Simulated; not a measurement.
# Ti (Titanium): elastic constants

The task, for Ti (Titanium): get the elastic tensor.

Program: an electronic-structure code. Level of theory: DFT PBE, scalar-relativistic, plane waves, PAW. These are calculated values, not measurements.

1 further run of the same task is left out (set aside as unsound or not needed).

### Step 1. The structure to begin with

The structure is hexagonal, space group P6_3/mmc (No. 194). Conventional cell: a = 2.934 Å, b = 2.934 Å, c = 4.682 Å, α = 90.00°, β = 90.00°, γ = 120.00°. Around Ti (site symmetry -6m2) lie 12 Ti at 2.89 to 2.93 Å.

As a file:

```cif
data_structure
_symmetry_space_group_name_H-M 'P6_3/mmc'
_symmetry_Int_Tables_number 194
_cell_length_a 2.9344
_cell_length_b 2.9344
_cell_length_c 4.6824
_cell_angle_alpha 90.000
_cell_angle_beta 90.000
_cell_angle_gamma 120.000
_cell_volume 34.92
loop_
_atom_site_label
_atom_site_type_symbol
_atom_site_symmetry_multiplicity
_atom_site_Wyckoff_symbol
_atom_site_fract_x
_atom_site_fract_y
_atom_site_fract_z
_atom_site_occupancy
Ti1 Ti 2 c 0.33333 0.66667 0.25000 1
```

It is the result of an earlier relaxation at this level (volume 17.46 Å³/atom; gap on the mesh: none (metal)).

### Step 2. Strained cells: the elastic tensor

File input.yaml:

```yaml
crystal:
  lattice:
    - [2.934433778, 0.0, 0.0]
    - [-1.467216889, 2.5412941975, 0.0]
    - [0.0, 0.0, 4.6824270215]
  atoms:
    - { symbol: Ti, position: [0.3333333333, 0.6666666667, 0.25] }
    - { symbol: Ti, position: [0.6666666667, 0.3333333333, 0.75] }
basis:
  ecutwfc: 420
kpoints:
  mp_grid: { grid: [6, 6, 4] }
hamiltonian:
  xc: pbe
scf:
  occupations: { method: fermi_dirac, width: 0.15 }
output:
  forces: true
  stress: true
  eigenvalues: true
elastic:
  mode: relaxed_ion
  amplitude: 0.005
```

Command:

```console
dft run input.yaml --threads 1 --pin off --max-ram 2560MiB --backend cpu --events-out ev --progress --plain --runs-dir out
```

Before running it: what results should come out? Wanted: C11, C12, C44; C33, C13, C66; B, G, E; Poisson ratio; Debye temperature.

**Answer**, as computed:

```
                    quantity             value
 C11, C12, C44 (relaxed-ion)  145, 102, 32 GPa
 C33, C13, C66 (relaxed-ion)   181, 76, 22 GPa
B, G, E (Hill) (relaxed-ion)   109, 30, 83 GPa
 Poisson ratio (relaxed-ion)              0.37
           Debye temperature             334 K
```

In words: The tensor is positive definite (least eigenvalue 22 GPa), so the crystal resists every homogeneous strain. B/G = 3.59 lies over 1.75, which by Pugh's rule of thumb suggests ductile behaviour; Young's modulus ranges from about 70 to 134 GPa with direction. Against the measured Debye temperature of Ti, 426.2 K (a printed reference work, data compilation, original work of 1981), the calculated 334 K is off by -21.7 %.

**Sources of the measured values.**

A printed reference work, data compilation, original work of 1981 reports, for a bulk crystal of Ti: debye temperature 426.2 ± 0.6 K.

Wall times with 2 atoms in the input: PBE cell relaxation (2 runs), 4 s each on one thread of Intel Xeon Platinum 8488C (Sapphire Rapids); PBE elastic-constant run, 24 s on one thread of Intel Xeon 6975P-C (Granite Rapids). This isn't a like-for-like benchmark. The hosts were shared with other jobs. The program was a development build.
